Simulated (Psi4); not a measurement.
# GaCl3 (gallium trichloride (monomer)): BP86/def2-TZVPD (density fitting, sweep point 5)

Aim: the vertical electron affinity of GaCl3 (gallium trichloride (monomer)) at BP86/def2-TZVPD (density fitting, sweep point 5), from 2 runs. 

Program for the calculation: Psi4 1.11.

4 further runs of the same task are left out: 4 set aside as unsound or not needed. Runs told in other sessions of the task aren't counted.

**Experimental background.**

**Q: Which species do the values describe?**
A: They describe the GaCl$_3$ monomer in the gas, a planar molecule of $D_{3h}$ symmetry [2]. The vapour can also hold the chlorine-bridged dimer Ga$_2$Cl$_6$, whose bond lengths and frequencies are different and should not be compared with these.

**Q: How long is the Ga–Cl bond?**
A: Gas electron diffraction gives $2.110$ Å, a compiled value [2]. Vibrational averaging makes a diffraction distance of this kind slightly longer than the equilibrium bond length, and the more so in a hot vapour, so a calculated equilibrium length should come out somewhat shorter.

**Q: What are the vibrational frequencies?**
A: Compiled values for the gaseous monomer are $382\ \mathrm{cm^{-1}}$ for $\nu_1$ ($A_1'$), $145\ \mathrm{cm^{-1}}$ for $\nu_2$ ($A_2''$), $450\ \mathrm{cm^{-1}}$ for $\nu_3$ ($E'$) and $128\ \mathrm{cm^{-1}}$ for $\nu_4$ ($E'$) [3]. All four are old values, and that for $\nu_3$ appears to be rounded, so it is the loosest guide of the set. They are observed frequencies, not harmonic ones.

**Q: What does photoelectron spectroscopy show?**
A: Six bands are listed for the gas, with positions that are vertical ionisation energies. Four are assigned to chlorine $\pi$ orbitals, at $11.96$, $12.30$, $12.44$ and $13.20$ eV, and two to $\sigma$ bonding orbitals, at $13.96$ and $16.44$ eV [1]. The second and third bands lie only $0.14$ eV apart, so their order is a delicate matter for a calculation.

**Q: How closely should a calculation match these numbers?**
A: As compiled values, they suit a check of the general structure, the order of the modes and the pattern of ionisation energies, rather than a fine test of method.

Sources

[1] a printed reference work, on photoelectron spectra of gaseous metal halides and oxides
[2] a printed reference work, on gas-phase structures of small inorganic molecules
[3] a printed reference work, on vibrational frequencies of planar XY3 molecules and ions

The runs below aren't set against these values.

**1. The system as given**

GaCl3: 4 atoms, total charge 0, spin state singlet. SMILES: `[Cl][Ga]([Cl])[Cl]`. The coordinates come from a PBE0-D4/def2-TZVP relaxation.

Bond lengths: Cl1–Ga2 2.112 Å, Ga2–Cl3 2.112 Å, Ga2–Cl4 2.112 Å. Angles: Cl1–Ga2–Cl3 120.0°, Cl1–Ga2–Cl4 120.0°, Cl3–Ga2–Cl4 120.0°.

**2. The energy at BP86/def2-TZVPD (density fitting, sweep point 5)**

input.dat reads:

```
memory 1600 MB

molecule {
  0 1
  Cl     1.63782563     0.70184428     3.56685806
  Ga     0.02607822    -0.02853486    -0.00963760
  Cl    -0.17064227    -3.77000362    -1.38252363
  Cl    -1.38838178     2.98255474    -2.21305826
  units bohr
  symmetry c1
}

set basis def2-TZVPD
set puream true
set scf_type df
set dft_radial_points 99
set dft_spherical_points 590
set d_convergence 1e-06
set e_convergence 1e-06

energy('bp86')
print_variables()
```

Launch:

```
$ psi4 -i input.dat -o output.dat -n 1
```

output.dat:

```text
[...]
  Running in c1 symmetry.
[...]
  Nuclear repulsion =  521.658164644787121
[...]
  Multiplicity = 1
[...]
  Nalpha       = 41
  Nbeta        = 41
[...]
    Number of basis functions: 192
[...]
   @DF-RKS iter   1: -3303.53205753599832   -3.98817e-01   1.87001e-02 ADIIS/DIIS
[...]
   @DF-RKS iter  10: -3306.05584286033218   -2.92550e-07   3.37053e-07 DIIS
[...]
    Orbital Energies [Eh]
    ---------------------
    Doubly Occupied:
       1A   -371.133208     2A   -100.735266     3A   -100.735260
       4A   -100.735253     5A    -45.428533     6A    -40.272558
       7A    -40.268584     8A    -40.268584     9A     -9.200679
      10A     -9.200662    11A     -9.200656    12A     -7.020924
      13A     -7.020921    14A     -7.020914    15A     -7.015136
      16A     -7.015134    17A     -7.015125    18A     -7.013998
      19A     -7.013997    20A     -7.013989    21A     -5.348908
      22A     -3.680688    23A     -3.672108    24A     -3.672107
      25A     -0.828029    26A     -0.824321    27A     -0.824319
      28A     -0.812051    29A     -0.812049    30A     -0.766812
      31A     -0.746662    32A     -0.746653    33A     -0.454880
      34A     -0.371962    35A     -0.371955    36A     -0.336630
[...]
  @DF-RKS Final Energy: -3306.05584286033218
   => Energetics <=
    Nuclear Repulsion Energy =            521.6581646447871208
    One-Electron Energy =               -5630.0785011024190680
    Two-Electron Energy =                1962.6468860245888663
    DFT Exchange-Correlation Energy =    -160.2823924272891247
    Empirical Dispersion Energy =           0.0000000000000000
    VV10 Nonlocal Energy =                  0.0000000000000000
    Total Energy =                      -3306.0558428603321772
[...]
 Multipole Moments:
 ------------------------------------------------------------------------------------
     Multipole            Electronic (a.u.)      Nuclear  (a.u.)        Total (a.u.)
 ------------------------------------------------------------------------------------
 L = 1.  Multiply by 2.5417464519 to convert [e a0] to [Debye]
 Dipole X            :         -0.0004273            0.0002860           -0.0001413
 Dipole Y            :         -0.0000213           -0.0000000           -0.0000213
 Dipole Z            :         -0.0001867            0.0000953           -0.0000913
 Magnitude           :                                                    0.0001696
[...]
```

Wall time 14 s (1 thread of AMD EPYC 9R45 (Zen 5), shared host); peak memory 1.3 GiB.

**3. The doublet anion, same level**

job.in reads:

```
memory 1.6 GB

molecule system {
  -1 2
  Cl     1.63782563     0.70184428     3.56685806
  Ga     0.02607822    -0.02853486    -0.00963760
  Cl    -0.17064227    -3.77000362    -1.38252363
  Cl    -1.38838178     2.98255474    -2.21305826
  units bohr
  symmetry c1
}

set {
  reference uks
  puream true
  scf_type df
  dft_radial_points 99
  dft_spherical_points 590
  d_convergence 1e-06
  e_convergence 1e-06
  maxiter 100
}

energy_value = energy("bp86/def2-TZVPD")
print_variables()
```

Launch:

```
$ psi4 job.in job.out -n 1
```

job.out:

```text
[...]
  Running in c1 symmetry.
[...]
  Nuclear repulsion =  521.658164644787121
[...]
  Multiplicity = 2
[...]
  Nalpha       = 42
  Nbeta        = 41
[...]
    Number of basis functions: 192
[...]
   @DF-UKS iter   1: -3303.33213248625589   -1.98892e-01   1.90921e-02 ADIIS/DIIS
[...]
   @DF-UKS iter  11: -3306.08278966104444   -3.65267e-08   9.50916e-07 DIIS
[...]
   @S^2 Observed:                7.514873622E-01
[...]
    Orbital Energies [Eh]
    ---------------------
    Alpha Occupied:
       1A   -370.916864     2A   -100.544871     3A   -100.544863
       4A   -100.544859     5A    -45.213717     6A    -40.056346
       7A    -40.054315     8A    -40.054315     9A     -9.011872
      10A     -9.011854    11A     -9.011850    12A     -6.831030
      13A     -6.831028    14A     -6.831022    15A     -6.826803
      16A     -6.826798    17A     -6.826794    18A     -6.825771
      19A     -6.825767    20A     -6.825763    21A     -5.133886
      22A     -3.463059    23A     -3.458630    24A     -3.458629
      25A     -0.623085    26A     -0.620396    27A     -0.620393
      28A     -0.597857    29A     -0.597855    30A     -0.573847
      31A     -0.557806    32A     -0.557800    33A     -0.270324
      34A     -0.190718    35A     -0.190712    36A     -0.159408
[...]
  @DF-UKS Final Energy: -3306.08278966104444
   => Energetics <=
    Nuclear Repulsion Energy =            521.6581646447871208
    One-Electron Energy =               -5646.0961914949421043
    Two-Electron Energy =                1978.8662414649179482
    DFT Exchange-Correlation Energy =    -160.5110042758070676
    Empirical Dispersion Energy =           0.0000000000000000
    VV10 Nonlocal Energy =                  0.0000000000000000
    Total Energy =                      -3306.0827896610444441
  UHF NO Occupations:
  HONO-2 :   40  A 1.9999017
  HONO-1 :   41  A 1.9995021
[...]
 Multipole Moments:
 ------------------------------------------------------------------------------------
     Multipole            Electronic (a.u.)      Nuclear  (a.u.)        Total (a.u.)
 ------------------------------------------------------------------------------------
 L = 1.  Multiply by 2.5417464519 to convert [e a0] to [Debye]
 Dipole X            :         -0.0001344            0.0002860            0.0001516
 Dipole Y            :         -0.0000266           -0.0000000           -0.0000266
 Dipole Z            :         -0.0001426            0.0000953           -0.0000473
 Magnitude           :                                                    0.0001610
[...]
```

It took 22 s on 1 thread of AMD EPYC 9R45 (Zen 5), shared host; peak memory 1.3 GiB.

**4. Outcome**

At BP86/def2-TZVPD (density fitting, sweep point 5):

```
                                         quantity           value
                      singlet GaCl3: total energy  -3306.05584 Eh
                     singlet GaCl3: dipole moment          0.00 D
                       singlet GaCl3: HOMO energy        -8.17 eV
                       singlet GaCl3: LUMO energy        -3.13 eV
                     singlet GaCl3: HOMO–LUMO gap         5.04 eV
                      doublet anion: total energy  -3306.08279 Eh
doublet anion: HOMO energy (highest over α and β)         1.38 eV
 doublet anion: LUMO energy (lowest over α and β)         1.80 eV
                              doublet anion: ⟨S²⟩           0.751
vertical electron affinity (to the doublet anion)        0.733 eV
```

**Reading.** At fixed nuclei the extra electron is bound by 0.73 eV (16.9 kcal/mol). The HOMO (doublet anion) lies at positive energy, 1.38 eV, from the functional's self-interaction, a short basis or an electron that isn't bound; only total energies against the neutral tell.
